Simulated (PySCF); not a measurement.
# C₄H₁₂Si: NMR shieldings

What do calculations give for the NMR shieldings of C₄H₁₂Si (`C[Si](C)(C)C`)?

Computed with PySCF 2.14.0 and routines of our own; the level stands in each step. Atoms count from 0.

**What is known from experiment.**

Tetramethylsilane, $\mathrm{Si(CH_3)_4}$: measured properties of the free molecule

Gas electron diffraction gives an Si–C bond length of $1.875\ \text{Å}$ [3], a compiled value. The compiled C–H bond dissociation enthalpy, for loss of H to form $\mathrm{(CH_3)_3SiCH_2}$, is $415.1 \pm 4.2\ \mathrm{kJ\,mol^{-1}}$ at $298\ \mathrm{K}$ [1]. Zero-point energy lowers it by some $30$–$40\ \mathrm{kJ\,mol^{-1}}$ relative to a difference of bare electronic energies, far more than the quoted uncertainty.

Photoelectron spectroscopy of the gas places the Si 2p level at a binding energy of $105.8\ \mathrm{eV}$ [4]. The geminal H–H coupling within a methyl group, from $^1\mathrm{H}$ NMR, is $^2J = -14.1\ \mathrm{Hz}$ [5]; it was probably measured in the liquid rather than the gas and, since the protons are equivalent, likely derived from an H–D coupling.

Photoionisation gives an appearance energy of $13.81 \pm 0.02\ \mathrm{eV}$ for $\mathrm{CH_5Si^+}$ formed with $\mathrm{C_2H_4}$ and $\mathrm{CH_3}$, approximately corrected for hot bands [2]. Because this fragmentation requires rearrangement, the figure is best treated as an upper limit to the reaction enthalpy.

Compiled activation energies for hydrogen abstraction come from Arrhenius fits to gas kinetics, and are not barrier heights on the potential surface. They are $7.2\ \mathrm{kcal\,mol^{-1}}$ for attack by $\mathrm{CF_3}$ and $11.4\ \mathrm{kcal\,mol^{-1}}$ for $\mathrm{C_2H_5}$ [6]. The value for $\mathrm{CH_3}$, $11.0\ \mathrm{kcal\,mol^{-1}}$, is an older determination, and others in the same compilation are lower, near $10\ \mathrm{kcal\,mol^{-1}}$ [6]; it is therefore doubtful.

Sources

[1] a printed reference work, on bond dissociation energies of polyatomic molecules
[2] a printed reference work, on ionization and appearance potentials of silicon compounds
[3] a printed reference work, on gas-phase molecular structures of organic and organometallic molecules
[4] a printed reference work, on core-level binding energies from photoelectron spectroscopy
[5] a printed reference work, on proton NMR spin systems and coupling constants
[6] a printed reference work, on gas-phase hydrogen abstraction by radicals from silanes

This is context; the session makes no direct comparison.

## 1. The system as given

17 atoms, charge 0, multiplicity 1; geometry from: GFN2-xTB.

## 2. Geometry optimisation at PBE0-D3(BJ)/def2-SVP

Job settings and geometry (Å):

```
{"job": {"xc": "PBE0", "basis": "def2-SVP", "d3": "d3bj", "grid": 1, "maxiter": 30, "shake": 0.01, "kind": "geom"}, "charge": 0, "multiplicity": 1}
C     -0.386160    -1.238980    -1.415200
Si    -0.006850    -0.005200    -0.003910
C     -0.012070     1.783230    -0.684010
C     -1.286560    -0.152670     1.366730
C      1.713280    -0.422220     0.711010
H     -1.383580    -0.998740    -1.855540
H     -0.409150    -2.243640    -1.070010
H      0.342490    -1.142510    -2.222390
H      0.240630     2.507270     0.125740
H     -0.960820     2.055470    -1.079160
H      0.737630     1.904750    -1.453270
H     -2.306250     0.076230     1.000840
H     -1.379230    -1.150260     1.769490
H     -1.133670     0.528590     2.198680
H      1.741830    -1.437120     1.117350
H      2.492600    -0.322710    -0.025320
H      1.979390     0.270340     1.529150
```

On the command line:

```sh
$ OMP_NUM_THREADS=1 python heavy_run.py task.json out
```

One launch serves the whole session: the jobs run in the order shown.

Output:

```text
step   0  E = -448.66371516  max force = 0.037064
step   1  E = -448.66800122  max force = 0.005416
step   2  E = -448.66858137  max force = 0.002613
step   3  E = -448.66877490  max force = 0.000909
step   4  E = -448.66883633  max force = 0.000655
step   5  E = -448.66887507  max force = 0.000596
step   6  E = -448.66890548  max force = 0.000367
step   7  E = -448.66893911  max force = 0.000493
step   8  E = -448.66896387  max force = 0.000689
step   9  E = -448.66897517  max force = 0.000416
optimisation converged
```

It took 75 s on 1 thread of AMD EPYC 7R43, shared host; peak memory 0.64 GiB.

Step by step:

```csv
step,energy from step 0 (eV),largest force component (eV/Å)
0,0.0000,1.9059
1,-0.1166,0.2785
2,-0.1324,0.1344
3,-0.1377,0.0467
4,-0.1394,0.0337
5,-0.1404,0.0306
6,-0.1412,0.0189
7,-0.1422,0.0254
8,-0.1428,0.0354
9,-0.1431,0.0214
```

Close pairs (by a distance rule), those that changed most:

```csv
bond,before (Å),after (Å),change (Å)
C0–H6,1.063,1.102,+0.039
C2–H9,1.063,1.102,+0.039
Si1–C2,1.913,1.885,-0.029
C0–Si1,1.913,1.884,-0.028
C4–H15,1.077,1.102,+0.025
Si1–C4,1.909,1.884,-0.024
C3–H12,1.080,1.102,+0.022
C2–H10,1.081,1.102,+0.021
```

The final coordinates are the input of the step that follows.

```csv
at the end point,value
point group (found at 0.08 Å tolerance),Td
"rotational constants (GHz, main isotopes)","3.081, 3.078, 3.078"
dipole moment (D),0.00
```

## 3. NMR shieldings: PBE/x2c-SVPall-2c Si:us-x2c-SVPall-2c, spin–orbit

Job settings and geometry (Å):

```
{"job": {"xc": "PBE", "basis": {"default": "x2c-SVPall-2c", "Si": "us-x2c-SVPall-2c"}, "rel": "so", "kind": "hnmr"}, "charge": 0, "multiplicity": 1}
C     -0.714901    -0.887107    -1.500911
Si    -0.002132     0.000242     0.000954
C      0.283245     1.814818    -0.420291
C     -1.209235    -0.128727     1.441804
C      1.636680    -0.796252     0.481509
H     -1.673906    -0.442947    -1.811461
H     -0.890303    -1.953260    -1.285280
H     -0.024002    -0.827997    -2.357269
H      0.699164     2.364066     0.439312
H     -0.658314     2.307274    -0.711795
H      0.989724     1.919225    -1.259404
H     -2.179362     0.329657     1.191324
H     -1.395322    -1.180289     1.713161
H     -0.817590     0.383590     2.335218
H      1.504773    -1.860489     0.734374
H      2.366016    -0.735022    -0.342152
H      2.078485    -0.295802     1.358127
```

With the program's defaults for keys left out, this is: PBE/x2c-SVPall-2c Si:us-x2c-SVPall-2c GIAO NMR shielding, X2C with spin-orbit coupling, screened-nuclear two-electron part, Gaussian nuclei, gas phase.

Output:

```text
spin-free SCF
coarse grid: 13408 points
cycle   1  E = -449.0227685392  dE = -6.512e-02  |g| = 7.708e-01  |ddm| = 3.802e+00
cycle   2  E = -448.8115500667  dE =  2.112e-01  |g| = 1.146e+00  |ddm| = 2.059e+00
cycle   3  E = -449.1869765529  dE = -3.754e-01  |g| = 2.992e-02  |ddm| = 1.294e+00
cycle   4  E = -449.1871275495  dE = -1.510e-04  |g| = 2.247e-02  |ddm| = 7.214e-02
cycle   5  E = -449.1872700838  dE = -1.425e-04  |g| = 1.136e-03  |ddm| = 2.952e-02
cycle   6  E = -449.1872701934  dE = -1.096e-07  |g| = 3.548e-04  |ddm| = 1.196e-03
final grid: 121224 points
cycle   7  E = -449.2697096625  dE = -9.961e-05  |g| = 1.495e-02  |ddm| = 3.419e-02
cycle   8  E = -449.2696408279  dE =  6.883e-05  |g| = 2.143e-02  |ddm| = 3.345e-02
cycle   9  E = -449.2697616459  dE = -1.208e-04  |g| = 9.018e-04  |ddm| = 2.128e-02
cycle  10  E = -449.2697618061  dE = -1.602e-07  |g| = 3.079e-04  |ddm| = 1.103e-03
cycle  11  E = -449.2697618217  dE = -1.562e-08  |g| = 7.656e-05  |ddm| = 4.124e-04
cycle  12  E = -449.2697618235  dE = -1.749e-09  |g| = 1.374e-05  |ddm| = 1.034e-04
converged SCF energy = -449.2697618235
two-component SCF
cycle   1  E = -449.2696498351  dE = -4.493e+02  |FDS-SDF| = 4.678e-02
cycle   2  E = -449.2697933986  dE = -1.436e-04  |FDS-SDF| = 3.758e-05
cycle   3  E = -449.2697933984  dE =  2.433e-10  |FDS-SDF| = 4.183e-05
converged, E = -449.2697933984

Field gradients (au) and densities at the nuclei (bohr^-3)
atom        Vxx        Vyy        Vzz        centre      nuclear mean
  0 C      0.0533     0.0536    -0.1070        113.824        113.824
  1 Si     0.0000     0.0009    -0.0010       1649.828       1649.815
  2 C      0.0534     0.0536    -0.1070        113.824        113.824
  3 C      0.0534     0.0534    -0.1068        113.825        113.824
  4 C      0.0533     0.0535    -0.1068        113.824        113.824
  5 H     -0.1480    -0.1560     0.3040          0.361          0.361
  6 H     -0.1478    -0.1557     0.3035          0.361          0.361
  7 H     -0.1477    -0.1556     0.3033          0.361          0.361
  8 H     -0.1479    -0.1559     0.3038          0.361          0.361
  9 H     -0.1478    -0.1557     0.3035          0.361          0.361
 10 H     -0.1477    -0.1556     0.3033          0.361          0.361
 11 H     -0.1478    -0.1557     0.3035          0.361          0.361
 12 H     -0.1478    -0.1556     0.3034          0.361          0.361
 13 H     -0.1478    -0.1556     0.3034          0.361          0.361
 14 H     -0.1478    -0.1557     0.3035          0.361          0.361
 15 H     -0.1478    -0.1556     0.3034          0.361          0.361
 16 H     -0.1478    -0.1556     0.3034          0.361          0.361

Core orbital energies (eV)
atom   shell        mean    spread
  1 Si 1s        -1782.089   0.000
  1 Si 2s         -137.102   0.000
  1 Si 2p1/2       -93.588   0.000
  1 Si 2p3/2       -92.976   0.000

Shielding tensors (ppm)
atom      isotropic    diamagn.    paramagn.     s11        s22        s33       span
  0 C       189.38      247.16      -57.78     186.61     186.68     194.85       8.24
  1 Si      349.69      876.63     -526.94     349.56     349.63     349.89       0.33
  2 C       189.35      247.16      -57.81     186.57     186.63     194.84       8.26
  3 C       189.41      247.11      -57.70     186.65     186.69     194.90       8.25
  4 C       189.37      247.13      -57.77     186.55     186.67     194.89       8.34
  5 H        31.19       30.61        0.58      27.43      28.68      37.47      10.04
  6 H        31.19       30.61        0.58      27.43      28.69      37.46      10.03
  7 H        31.20       30.62        0.57      27.44      28.71      37.44      10.01
  8 H        31.20       30.62        0.58      27.44      28.68      37.47      10.03
  9 H        31.19       30.61        0.58      27.43      28.69      37.46      10.02
 10 H        31.20       30.62        0.57      27.44      28.71      37.45      10.01
 11 H        31.19       30.60        0.59      27.43      28.68      37.46      10.04
 12 H        31.19       30.60        0.59      27.43      28.68      37.46      10.03
 13 H        31.20       30.61        0.59      27.43      28.69      37.46      10.03
 14 H        31.19       30.61        0.58      27.44      28.68      37.47      10.03
 15 H        31.20       30.62        0.58      27.44      28.69      37.46      10.03
 16 H        31.19       30.62        0.58      27.43      28.70      37.45      10.02
```

Run time: 24 s. Hardware: 1 thread of AMD EPYC 7R43, shared host; peak memory 1.1 GiB.

In short:

```csv
quantity,value
energy from spin-orbit coupling,0.0000 Eh
```

## 4. NMR shieldings: PBE/x2c-SVPall-2c Si:us-x2c-SVPall-2c, spin-free

Settings changed since step 3:

```diff
@@ -1,2 +1,2 @@
-{"job": {"xc": "PBE", "basis": {"default": "x2c-SVPall-2c", "Si": "us-x2c-SVPall-2c"}, "rel": "so", "kind": "hnmr"}, "charge": 0, "multiplicity": 1}
+{"job": {"xc": "PBE", "basis": {"default": "x2c-SVPall-2c", "Si": "us-x2c-SVPall-2c"}, "rel": "sf", "kind": "hnmr"}, "charge": 0, "multiplicity": 1}
 C     -0.714901    -0.887107    -1.500911
```

Level: PBE/x2c-SVPall-2c Si:us-x2c-SVPall-2c GIAO NMR shielding, spin-free X2C, Gaussian nuclei, gas phase.

Output:

```text
spin-free SCF
coarse grid: 13408 points
cycle   1  E = -449.0227685392  dE = -6.512e-02  |g| = 7.708e-01  |ddm| = 3.802e+00
cycle   2  E = -448.8115500667  dE =  2.112e-01  |g| = 1.146e+00  |ddm| = 2.059e+00
cycle   3  E = -449.1869765529  dE = -3.754e-01  |g| = 2.992e-02  |ddm| = 1.294e+00
cycle   4  E = -449.1871275495  dE = -1.510e-04  |g| = 2.247e-02  |ddm| = 7.214e-02
cycle   5  E = -449.1872700838  dE = -1.425e-04  |g| = 1.136e-03  |ddm| = 2.952e-02
cycle   6  E = -449.1872701934  dE = -1.096e-07  |g| = 3.548e-04  |ddm| = 1.196e-03
final grid: 121224 points
cycle   7  E = -449.2697096625  dE = -9.961e-05  |g| = 1.495e-02  |ddm| = 3.419e-02
cycle   8  E = -449.2696408279  dE =  6.883e-05  |g| = 2.143e-02  |ddm| = 3.345e-02
cycle   9  E = -449.2697616459  dE = -1.208e-04  |g| = 9.018e-04  |ddm| = 2.128e-02
cycle  10  E = -449.2697618061  dE = -1.602e-07  |g| = 3.079e-04  |ddm| = 1.103e-03
cycle  11  E = -449.2697618217  dE = -1.562e-08  |g| = 7.656e-05  |ddm| = 4.124e-04
cycle  12  E = -449.2697618235  dE = -1.749e-09  |g| = 1.374e-05  |ddm| = 1.034e-04
converged SCF energy = -449.2697618235
check of the scalar solution
cycle   1  E = -449.2697618235  dE = -4.493e+02  |FDS-SDF| = 1.374e-05
cycle   2  E = -449.2697618234  dE =  9.265e-11  |FDS-SDF| = 2.293e-05
converged, E = -449.2697618234

Field gradients (au) and densities at the nuclei (bohr^-3)
atom        Vxx        Vyy        Vzz        centre      nuclear mean
  0 C      0.0533     0.0536    -0.1070        113.824        113.824
  1 Si     0.0000     0.0010    -0.0010       1649.829       1649.816
  2 C      0.0534     0.0536    -0.1070        113.824        113.824
  3 C      0.0533     0.0534    -0.1068        113.824        113.824
  4 C      0.0533     0.0535    -0.1068        113.824        113.824
  5 H     -0.1480    -0.1560     0.3040          0.361          0.361
  6 H     -0.1478    -0.1557     0.3035          0.361          0.361
  7 H     -0.1477    -0.1556     0.3033          0.361          0.361
  8 H     -0.1479    -0.1559     0.3038          0.361          0.361
  9 H     -0.1478    -0.1557     0.3034          0.361          0.361
 10 H     -0.1477    -0.1556     0.3033          0.361          0.361
 11 H     -0.1478    -0.1557     0.3035          0.361          0.361
 12 H     -0.1478    -0.1556     0.3034          0.361          0.361
 13 H     -0.1478    -0.1556     0.3034          0.361          0.361
 14 H     -0.1478    -0.1557     0.3035          0.361          0.361
 15 H     -0.1478    -0.1556     0.3034          0.361          0.361
 16 H     -0.1478    -0.1556     0.3034          0.361          0.361

Core orbital energies (eV)
atom   shell        mean    spread
  1 Si 1s        -1782.089   0.000
  1 Si 2s         -137.102   0.000
  1 Si 2p          -93.180   0.000

Shielding tensors (ppm)
atom      isotropic    diamagn.    paramagn.     s11        s22        s33       span
  0 C       189.33      247.65      -58.32     186.48     186.55     194.96       8.48
  1 Si      335.77      886.98     -551.21     335.64     335.70     335.97       0.33
  2 C       189.30      247.65      -58.34     186.45     186.51     194.96       8.51
  3 C       189.36      247.60      -58.24     186.52     186.56     195.01       8.49
  4 C       189.33      247.63      -58.30     186.42     186.54     195.01       8.59
  5 H        31.19       30.61        0.58      27.44      28.67      37.47      10.03
  6 H        31.19       30.61        0.58      27.43      28.68      37.46      10.03
  7 H        31.20       30.62        0.58      27.44      28.70      37.44      10.00
  8 H        31.19       30.62        0.58      27.44      28.68      37.47      10.03
  9 H        31.19       30.61        0.58      27.44      28.68      37.46      10.02
 10 H        31.20       30.62        0.57      27.44      28.70      37.45      10.01
 11 H        31.19       30.60        0.59      27.43      28.68      37.47      10.03
 12 H        31.19       30.60        0.59      27.43      28.68      37.47      10.03
 13 H        31.19       30.60        0.59      27.44      28.69      37.46      10.03
 14 H        31.19       30.61        0.58      27.44      28.67      37.47      10.03
 15 H        31.20       30.62        0.58      27.44      28.68      37.47      10.03
 16 H        31.19       30.61        0.58      27.44      28.69      37.46      10.02
```

Run time: 16 s. Hardware: 1 thread of AMD EPYC 7R43, shared host; peak memory 1 GiB.

## 5. NMR shieldings: PBE/x2c-SVPall-2c Si:us-x2c-SVPall-2c in water, spin–orbit

Settings changed since step 4:

```diff
@@ -1,2 +1,2 @@
-{"job": {"xc": "PBE", "basis": {"default": "x2c-SVPall-2c", "Si": "us-x2c-SVPall-2c"}, "rel": "sf", "kind": "hnmr"}, "charge": 0, "multiplicity": 1}
+{"job": {"xc": "PBE", "basis": {"default": "x2c-SVPall-2c", "Si": "us-x2c-SVPall-2c"}, "rel": "so", "solvent": "water", "kind": "hnmr"}, "charge": 0, "multiplicity": 1}
 C     -0.714901    -0.887107    -1.500911
```

With the program's defaults for keys left out, this is: PBE/x2c-SVPall-2c Si:us-x2c-SVPall-2c GIAO NMR shielding, X2C with spin-orbit coupling, screened-nuclear two-electron part, Gaussian nuclei, IEF-PCM water.

Output:

```text
spin-free SCF
coarse grid: 13408 points
cycle   1  E = -449.0274197922  dE = -6.929e-02  |g| = 7.642e-01  |ddm| = 3.802e+00
cycle   2  E = -448.8360797803  dE =  1.913e-01  |g| = 1.112e+00  |ddm| = 1.969e+00
cycle   3  E = -449.1885086288  dE = -3.524e-01  |g| = 1.903e-02  |ddm| = 1.217e+00
cycle   4  E = -449.1885728724  dE = -6.424e-05  |g| = 1.397e-02  |ddm| = 4.422e-02
cycle   5  E = -449.1886297819  dE = -5.691e-05  |g| = 8.727e-04  |ddm| = 1.889e-02
cycle   6  E = -449.1886298166  dE = -3.473e-08  |g| = 3.039e-04  |ddm| = 7.680e-04
final grid: 121224 points
cycle   7  E = -449.2710530331  dE = -1.009e-04  |g| = 1.486e-02  |ddm| = 3.411e-02
cycle   8  E = -449.2709895619  dE =  6.347e-05  |g| = 2.093e-02  |ddm| = 3.244e-02
cycle   9  E = -449.2711042439  dE = -1.147e-04  |g| = 8.134e-04  |ddm| = 2.041e-02
cycle  10  E = -449.2711043848  dE = -1.409e-07  |g| = 1.958e-04  |ddm| = 8.495e-04
cycle  11  E = -449.2711043884  dE = -3.570e-09  |g| = 5.305e-05  |ddm| = 1.999e-04
converged SCF energy = -449.2711043884
two-component SCF
cycle   1  E = -449.2709924013  dE = -4.493e+02  |FDS-SDF| = 4.678e-02
cycle   2  E = -449.2711359609  dE = -1.436e-04  |FDS-SDF| = 7.918e-05
cycle   3  E = -449.2711359584  dE =  2.418e-09  |FDS-SDF| = 1.225e-04
cycle   4  E = -449.2711359626  dE = -4.116e-09  |FDS-SDF| = 9.257e-06
converged, E = -449.2711359626

Field gradients (au) and densities at the nuclei (bohr^-3)
atom        Vxx        Vyy        Vzz        centre      nuclear mean
  0 C      0.0522     0.0525    -0.1047        113.823        113.823
  1 Si     0.0000     0.0010    -0.0010       1649.827       1649.814
  2 C      0.0523     0.0525    -0.1048        113.823        113.823
  3 C      0.0522     0.0523    -0.1045        113.823        113.823
  4 C      0.0522     0.0524    -0.1045        113.823        113.823
  5 H     -0.1480    -0.1559     0.3039          0.361          0.361
  6 H     -0.1478    -0.1557     0.3034          0.361          0.361
  7 H     -0.1477    -0.1555     0.3032          0.361          0.361
  8 H     -0.1479    -0.1559     0.3038          0.361          0.361
  9 H     -0.1477    -0.1556     0.3034          0.361          0.361
 10 H     -0.1477    -0.1556     0.3033          0.361          0.361
 11 H     -0.1478    -0.1556     0.3034          0.361          0.361
 12 H     -0.1478    -0.1556     0.3034          0.361          0.361
 13 H     -0.1478    -0.1556     0.3034          0.361          0.361
 14 H     -0.1478    -0.1557     0.3035          0.361          0.361
 15 H     -0.1477    -0.1556     0.3033          0.361          0.361
 16 H     -0.1477    -0.1556     0.3033          0.361          0.361

Core orbital energies (eV)
atom   shell        mean    spread
  1 Si 1s        -1781.995   0.000
  1 Si 2s         -137.005   0.000
  1 Si 2p1/2       -93.492   0.000
  1 Si 2p3/2       -92.880   0.000

Shielding tensors (ppm)
atom      isotropic    diamagn.    paramagn.     s11        s22        s33       span
  0 C       190.30      247.50      -57.19     187.50     187.57     195.85       8.35
  1 Si      349.57      876.66     -527.08     349.45     349.51     349.77       0.32
  2 C       190.27      247.49      -57.22     187.46     187.52     195.84       8.38
  3 C       190.33      247.45      -57.11     187.53     187.57     195.89       8.37
  4 C       190.30      247.47      -57.18     187.44     187.55     195.90       8.46
  5 H        31.17       30.63        0.54      27.36      28.65      37.51      10.14
  6 H        31.17       30.63        0.54      27.36      28.66      37.49      10.13
  7 H        31.17       30.64        0.53      27.36      28.68      37.47      10.11
  8 H        31.17       30.64        0.53      27.37      28.66      37.50      10.13
  9 H        31.17       30.64        0.54      27.36      28.66      37.49      10.13
 10 H        31.17       30.65        0.53      27.37      28.68      37.48      10.11
 11 H        31.17       30.62        0.55      27.36      28.65      37.50      10.14
 12 H        31.17       30.62        0.55      27.36      28.66      37.50      10.14
 13 H        31.17       30.63        0.55      27.36      28.67      37.49      10.13
 14 H        31.17       30.63        0.54      27.36      28.65      37.50      10.14
 15 H        31.17       30.64        0.53      27.36      28.66      37.50      10.13
 16 H        31.17       30.64        0.53      27.36      28.67      37.49      10.12
```

Run time: 23 s. Hardware: 1 thread of AMD EPYC 7R43, shared host; peak memory 1.1 GiB.

In short:

```csv
quantity,value
energy from spin-orbit coupling,0.0000 Eh
```

(Part 1 of 2 ends here.)
